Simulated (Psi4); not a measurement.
**M06-2X/def2-QZVPP (core potential, sweep point 6) run of NaI (Sodium Iodide)**

Aim: the vertical singlet–triplet gap of NaI (Sodium Iodide) at M06-2X/def2-QZVPP (core potential, sweep point 6), from 2 runs. Input form: a Python script.

The calculation is run with Psi4 1.11.

**What is known from experiment.**

The values below are for the diatomic molecule in the gas phase and come from reference works; they suit a general comparison better than a fine test.

The equilibrium bond length $R_e$ is $2.711\ \text{Å}$ [7]. The electric dipole moment is $9.236\ \mathrm{D}$ [5], also given as $9.24\ \mathrm{D}$ [4]. The nuclear quadrupole coupling of $^{127}\mathrm{I}$ has a magnitude of $259.87\ \mathrm{MHz}$ [8]; this is an old value, and later measurements differ from it slightly.

The dissociation energy $D_0$, counted from the vibrational ground state, is $3.00\ \mathrm{eV}$ [7]. Another compilation gives the bond energy as $297\ \mathrm{kJ\,mol^{-1}}$ [6], or about $3.1\ \mathrm{eV}$. Spin-orbit coupling in the free iodine atom lowers the dissociation limit by about $0.3\ \mathrm{eV}$, so a calculation without it gives too strong a bond. Zero-point motion matters far less, placing $D_0$ only about $0.02\ \mathrm{eV}$ below the well depth.

The first ionisation energy is listed as $7.64\ \mathrm{eV}$ [3]. An appearance potential of $8.7 \pm 0.3\ \mathrm{eV}$ for the parent ion $\mathrm{NaI^+}$, measured on the vapour [2], is an old result from linear extrapolation and lies about $1\ \mathrm{eV}$ above the photoionisation threshold; the lower value is therefore preferred. The electron affinity of the molecule is $0.865 \pm 0.01\ \mathrm{eV}$ [1].

Sources

[1] a printed reference work, on electron affinities of molecules and radicals
[2] a printed reference work, on appearance potentials of alkali halide vapours
[3] a printed reference work, on ionisation energies of gas-phase atoms and small molecules
[4] a printed reference work, on molecular shape, bond polarity and dipole moments
[5] a printed reference work, on electric dipole moments of small molecules
[6] a printed reference work, on melting points, boiling points and bond dissociation energies
[7] a printed reference work, on ionic bonding in alkali halide molecules
[8] a printed reference work, on nuclear quadrupole coupling in diatomic halides

This is context; the session makes no direct comparison.

## (1) Starting point

NaI has 2 atoms, charge 0, and is taken as a singlet. As SMILES, `[Na][I]`. The shape comes from GFN2-xTB, which is rough for such elements, and wasn't checked as a minimum.

Bond lengths: Na1–I2 2.803 Å.

## (2) The energy at M06-2X/def2-QZVPP (core potential, sweep point 6)

Input file calc.py:

```python
import psi4

psi4.set_memory(1600000000)
psi4.set_num_threads(1)
psi4.set_output_file('output.dat', False)

molecule = psi4.geometry("""
Na     0.00000000     0.00000000     0.00000000
I      0.00000000     0.00000000     5.29712909
units au
symmetry c1
""")

psi4.set_options({
    'basis': 'def2-QZVPP',
    'puream': True,
    'scf_type': 'pk',
    'dft_radial_points': 99,
    'dft_spherical_points': 590,
})

e = psi4.energy("M06-2X")
print(f'total energy {e:.8f} hartree = {e * 27.211386:.5f} eV')
```

The run is started by

```console
$ python calc.py
```

output.dat:

```text
[...]
    !!!  WARNING: ECP capability is in beta. Please check occupations closely.  !!!
[...]
  Running in c1 symmetry.
[...]
  Nuclear repulsion =   51.914913782099276
[...]
  Multiplicity = 1
[...]
  Nalpha       = 18
  Nbeta        = 18
[...]
    Number of basis functions: 140
[...]
   @RKS iter   1:  -459.44021353282403   -2.17640e+00   7.88728e-03 DIIS/ADIIS
[...]
   @RKS iter   9:  -459.98446825906393   -1.81369e-08   4.04411e-07 DIIS
[...]
    Orbital Energies [Eh]
    ---------------------
    Doubly Occupied:
       1A    -39.220722     2A     -7.011806     3A     -4.999532
       4A     -4.997470     5A     -4.997470     6A     -2.470018
       7A     -1.968003     8A     -1.967126     9A     -1.967126
      10A     -1.965233    11A     -1.965227    12A     -1.349324
      13A     -1.349324    14A     -1.348054    15A     -0.684925
      16A     -0.272501    17A     -0.254162    18A     -0.254162
[...]
  @RKS Final Energy:  -459.98446825906393
   => Energetics <=
    Nuclear Repulsion Energy =             51.9149137820992763
    One-Electron Energy =                -851.4429191811559576
    Two-Electron Energy =                 357.1386522020388838
    DFT Exchange-Correlation Energy =     -17.5951150620460730
    Empirical Dispersion Energy =           0.0000000000000000
    VV10 Nonlocal Energy =                  0.0000000000000000
    Total Energy =                       -459.9844682590639309
[...]
 Multipole Moments:
 ------------------------------------------------------------------------------------
     Multipole            Electronic (a.u.)      Nuclear  (a.u.)        Total (a.u.)
 ------------------------------------------------------------------------------------
 L = 1.  Multiply by 2.5417464519 to convert [e a0] to [Debye]
 Dipole X            :          0.0000752            0.0000000            0.0000752
 Dipole Y            :          0.0000005            0.0000000            0.0000005
 Dipole Z            :         25.2809363          -29.0206524           -3.7397162
 Magnitude           :                                                    3.7397162
[...]
```

On the terminal:

```text
total energy -459.98446826 hartree = -12516.81492 eV
```

It took 27 s on 1 thread of AMD EPYC 7R43 (Zen 3), shared host; peak memory 1.1 GiB.

## (3) The triplet

Input file job.py:

```python
import psi4

psi4.set_memory('1600 MB')
psi4.set_num_threads(1)
psi4.set_output_file('run.log', False)

m = psi4.geometry("""
0 3
Na     0.00000000     0.00000000     0.00000000
I      0.00000000     0.00000000     5.29712909
units au
symmetry c1
""")

psi4.set_options({
    'basis': 'def2-QZVPP',
    'reference': 'uks',
    'puream': True,
    'scf_type': 'pk',
    'dft_radial_points': 99,
    'dft_spherical_points': 590,
    'maxiter': 150,
})

result = psi4.energy('m06-2x', molecule=m)
print('E =', round(result, 9))
```

The run is started by

```console
$ python job.py
```

run.log:

```text
[...]
    !!!  WARNING: ECP capability is in beta. Please check occupations closely.  !!!
[...]
  Running in c1 symmetry.
[...]
  Nuclear repulsion =   51.914913782099276
[...]
  Multiplicity = 3
[...]
  Nalpha       = 19
  Nbeta        = 17
[...]
    Number of basis functions: 140
[...]
   @UKS iter   1:  -459.42057263289956   -2.15675e+00   6.82010e-03 ADIIS/DIIS
[...]
   @UKS iter   9:  -459.85743493932318   -3.12222e-07   4.81386e-07 DIIS
[...]
   @S^2 Observed:                2.006352449E+00
[...]
    Orbital Energies [Eh]
    ---------------------
    Alpha Occupied:
       1A    -39.165293     2A     -7.162115     3A     -5.161742
       4A     -5.142573     5A     -5.141662     6A     -2.412039
       7A     -2.129938     8A     -2.124612     9A     -2.123716
      10A     -2.107265    11A     -2.107105    12A     -1.290145
      13A     -1.288198    14A     -1.288002    15A     -0.843759
      16A     -0.417896    17A     -0.392400    18A     -0.379500
      19A     -0.131628
    Alpha Virtual:
      20A      0.001655    21A      0.002592    22A      0.005557
      23A      0.031044    24A      0.043568    25A      0.046764
[...]
  @UKS Final Energy:  -459.85743493932318
   => Energetics <=
    Nuclear Repulsion Energy =             51.9149137820992763
    One-Electron Energy =                -848.3986382701098137
    Two-Electron Energy =                 354.1700888336068260
    DFT Exchange-Correlation Energy =     -17.5437992849194515
    Empirical Dispersion Energy =           0.0000000000000000
    VV10 Nonlocal Energy =                  0.0000000000000000
    Total Energy =                       -459.8574349393231842
[...]
 Multipole Moments:
 ------------------------------------------------------------------------------------
     Multipole            Electronic (a.u.)      Nuclear  (a.u.)        Total (a.u.)
 ------------------------------------------------------------------------------------
 L = 1.  Multiply by 2.5417464519 to convert [e a0] to [Debye]
 Dipole X            :          0.0000149            0.0000000            0.0000149
 Dipole Y            :          0.0000150            0.0000000            0.0000150
 Dipole Z            :         30.1053424          -29.0206524            1.0846899
 Magnitude           :                                                    1.0846899
[...]
```

On the terminal:

```text
E = -459.857434939
```

Wall time 36 s (1 thread of AMD EPYC 7R43 (Zen 3), shared host); peak memory 1.1 GiB.

## (4) What came out

At M06-2X/def2-QZVPP (core potential, sweep point 6):

| quantity | value |
| --- | --- |
| singlet: total energy | -459.98447 Eh |
| singlet: dipole moment | 9.51 D |
| singlet: HOMO energy | -6.92 eV |
| singlet: LUMO energy | -1.74 eV |
| singlet: HOMO–LUMO gap | 5.18 eV |
| triplet: total energy | -459.85743 Eh |
| triplet: dipole moment | 2.76 D |
| triplet: HOMO energy (highest over α and β) | -3.58 eV |
| triplet: ⟨S²⟩ | 2.006 |
| vertical energy of the triplet above the singlet | 3.457 eV |

At this shape the triplet lies 3.46 eV (334 kJ/mol) above the singlet.
